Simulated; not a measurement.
# One shape, several levels: doublet [B2]−

Wanted: a comparison of 5 runs (UHF/6-31G, U-r2SCAN/6-31G, UB2PLYP/3-21G, UB3LYP/6-31G, UCAM-B3LYP/3-21G) of doublet [B2]−. 

The results are computed with an electronic-structure code.

45 further runs of the same task are left out: 2 that didn't finish, 43 set aside as unsound or not needed.

**What is known from experiment.**

Diboron, B₂: measured properties of the free molecule

The values refer to gaseous B₂ in its triplet ground state, X ³Σg⁻, and all are taken from reference works. The bond length is given as 1.59 Å [1] and, for the equilibrium distance, as 1.589 Å [2]; the two agree to within rounding. The rotational constant Bₑ, from electronic spectroscopy, is 1.212 cm⁻¹ [4]. With the mass of ¹¹B it corresponds to the same bond length, so it is best compared with a calculation for ¹¹B₂. The harmonic stretching wavenumber ωₑ is 1051.3 cm⁻¹, also from electronic spectroscopy [4], and appears elsewhere as 1051 cm⁻¹ [3]. Anharmonicity has been removed from it, so its counterpart is a computed harmonic wavenumber, not a computed fundamental.

The bond strength is known much less closely. A bond enthalpy of 290 kJ/mol is given for B₂ → 2 B [5], a rounded textbook figure. Two older values are a dissociation energy of 3.0 ± 0.5 eV [1], which is also about 290 kJ/mol, and a D₀ of 276 ± 21 kJ/mol [6]. The three agree within the stated uncertainties, which are too wide to discriminate between calculations of good quality.

Sources

[1] a printed reference work, on molecular orbitals and bonding in diatomic molecules
[2] a printed reference work, on semiempirical orbital calculations compared with observed diatomic molecules
[3] a printed reference work, on vibrational spectra of diatomic molecules
[4] a printed reference work, on spectroscopic constants of diatomic molecules
[5] a printed reference work, on molecular orbitals of second-row diatomic molecules
[6] a printed reference work, on spatial-energy parameters and molecular dissociation energies

The runs below aren't set against these values.

## Step 1: The structure to begin with

The species is [B2]− (2 atoms), meant as a doublet with charge -1. SMILES of the parent species: `B#B`. Geometry: relaxed at GFN2-xTB. That shape belongs to the parent species and isn't relaxed for this state.

Bond lengths: B1–B2 1.405 Å.

## Step 2: A single-point energy at UHF/6-31G (run 1)

Contents of job.yaml:

```yaml
crystal:
  periodic: [false, false, false]
  atoms:
    - {symbol: B, position_ang: [0.000000, 0.000000, 0.000000]}
    - {symbol: B, position_ang: [0.000000, 0.000000, 1.405120]}
basis:
  gaussian: {orbitals: 6-31G}
total_charge: -1
magnetization: {spin_polarized: true, initial_magnetization: 1}
hamiltonian: {xc: hf}
accuracy: high
```

Started as:

```bash
$ dft run job.yaml --threads 1 --pin off --max-ram 2610MiB --events-out events.jsonl --progress --plain --runs-dir runs
```

Output:

```text
Warning: RAYON_NUM_THREADS=1 ignored (pool sized by the plan → 1); use --threads N
Functional definition: HF
  name "HF"
  exchange = exact_x
  correlation = 0
406 factors; integrals over basis functions are off by at most 2.4e-9 eV
mean field evaluation 1: about -1333.2622 eV, gradient 7.3e0 eV
mean field evaluation 2: about -1333.2652 eV, gradient 7.4e0 eV
mean field evaluation 4: about -1333.8859 eV, gradient 7.0e-1 eV
mean field evaluation 8: about -1333.8944 eV, gradient 6.2e-2 eV
mean field evaluation 16: about -1333.8945 eV, gradient 7.5e-5 eV
mean field evaluation 32: about -1335.9100 eV, gradient 2.5e-8 eV
mean field evaluation 64: about -1333.8945 eV, gradient 5.6e-5 eV
mean field evaluation 96: about -1335.4608 eV, gradient 2.8e0 eV
mean field evaluation 128: about -1335.8347 eV, gradient 1.9e0 eV
mean field evaluation 160: about -1334.8292 eV, gradient 3.8e-2 eV
mean field evaluation 192: about -1335.0249 eV, gradient 6.5e-1 eV
mean field evaluation 224: about -1333.8945 eV, gradient 4.5e-6 eV
mean field evaluation 256: about -1330.3855 eV, gradient 1.1e1 eV
mean field -1335.91002156 eV, -49.0937877799 hartree, gradient 2.5e-8 eV, S^2 1.958663; 11 other end points of the search recorded, 0 dependent functions left out
reference -1335.91002156 eV, -49.0937877799 hartree; 6, 5 occupied and 12, 13 virtual orbitals, 406 factors
Total energy: -1335.91002156 eV, -49.0937877799 hartree
```

It took 0.52 s on 1 thread of Arm Neoverse N1, shared host.

## Step 3: A single-point energy at U-r2SCAN/6-31G (run 2)

Contents of molecule.yaml:

```yaml
crystal:
  periodic: [false, false, false]
  atoms:
    - {symbol: B, position_ang: [0.000000, 0.000000, 0.000000]}
    - {symbol: B, position_ang: [0.000000, 0.000000, 1.405120]}
basis:
  gaussian: {orbitals: 6-31G}
total_charge: -1
magnetization: {spin_polarized: true, initial_magnetization: 1}
hamiltonian: {xc: {name: r2SCAN}}
accuracy: high
```

Started as:

```bash
$ dft run molecule.yaml --threads 1 --pin off --max-ram 2610MiB --events-out events.jsonl --progress --plain --runs-dir runs
```

Output, shortened:

```text
Warning: RAYON_NUM_THREADS=1 ignored (pool sized by the plan → 1); use --threads N
Functional definition: r2SCAN
  name "r2SCAN"
[...]
406 factors; integrals over basis functions are off by at most 2.4e-9 eV
[...]
mean field -1343.76534438 eV, -49.3824655691 hartree, gradient 1.9e-8 eV, S^2 1.551561; 21 other end points of the search recorded, 0 dependent functions left out
reference -1343.76534541 eV, -49.3824656071 hartree; 6, 5 occupied and 12, 13 virtual orbitals, 406 factors
Total energy: -1343.76534541 eV, -49.3824656071 hartree
```

It took 36 s on 1 thread of Arm Neoverse N1, shared host; peak memory 0.14 GiB.

Runs 3 to 4 aren't shown in full; the table further down has their settings and results.

## Step 4: A single-point energy at UCAM-B3LYP/3-21G (run 5)

Contents of in.yaml:

```yaml
basis:
  gaussian:
    orbitals: 3-21G.json
crystal:
  periodic: [false, false, false]
  atoms:
    - {symbol: B, position_ang: [0.000000, 0.000000, 0.000000]}
    - {symbol: B, position_ang: [0.000000, 0.000000, 1.405120]}
accuracy: high
hamiltonian:
  xc: {name: CAM-B3LYP}
total_charge: -1
magnetization:
  spin_polarized: true
  initial_magnetization: 1
```

The basis set 3-21G is read from a file made from the Basis Set Exchange's data (not shown).

Started as:

```bash
$ dft run in.yaml --threads 1 --pin off --max-ram 2610MiB --events-out events.jsonl --progress --plain --runs-dir runs
```

Output, shortened:

```text
Warning: RAYON_NUM_THREADS=1 ignored (pool sized by the plan → 1); use --threads N
Functional definition: CAM-B3LYP
  name "CAM-B3LYP"
[...]
384 factors; integrals over basis functions are off by at most 3.4e-9 eV
170 factors; integrals over basis functions are off by at most 1.5e-9 eV
[...]
mean field -1336.15627707 eV, -49.1028375030 hartree, gradient 2.2e-8 eV, S^2 1.531581; 10 other end points of the search recorded, 0 dependent functions left out
reference -1336.15628964 eV, -49.1028379651 hartree; 6, 5 occupied and 12, 13 virtual orbitals, 384 factors
Total energy: -1336.15628964 eV, -49.1028379651 hartree
```

Run time: 6.6 s. Hardware: 1 thread of Arm Neoverse N1, shared host; peak memory 0.091 GiB.

## Step 5: All runs side by side

| run | level | frozen core orbitals | energy (Eh) | ⟨S²⟩ | wall time |
| --- | --- | --- | --- | --- | --- |
| 1 | UHF/6-31G | – | -49.093788 | 1.959 | 0.52 s |
| 2 | U-r2SCAN/6-31G | – | -49.382466 | 1.552 | 36 s |
| 3 | UB2PLYP/3-21G | 2 | -49.068867 | 1.634 | 7.2 s |
| 4 | UB3LYP/6-31G | – | -49.412863 | 1.571 | 6.9 s |
| 5 | UCAM-B3LYP/3-21G | – | -49.102838 | 1.532 | 6.6 s |

## Step 6: Results

| quantity | value |
| --- | --- |
| run 5: total energy | -49.10284 Eh |
| run 5: ⟨S²⟩ | 1.532 |

In words: Totals of different functionals can't be ranked against each other. Spin contamination of the reference: run 1 ⟨S²⟩ = 1.96, run 3 ⟨S²⟩ = 1.63, run 4 ⟨S²⟩ = 1.57, run 2 ⟨S²⟩ = 1.55, run 5 ⟨S²⟩ = 1.53. Where it is this large, the reference is a mixture of spin states, and values that rest on it are in doubt. All runs together took 57 s, the longest 36 s.
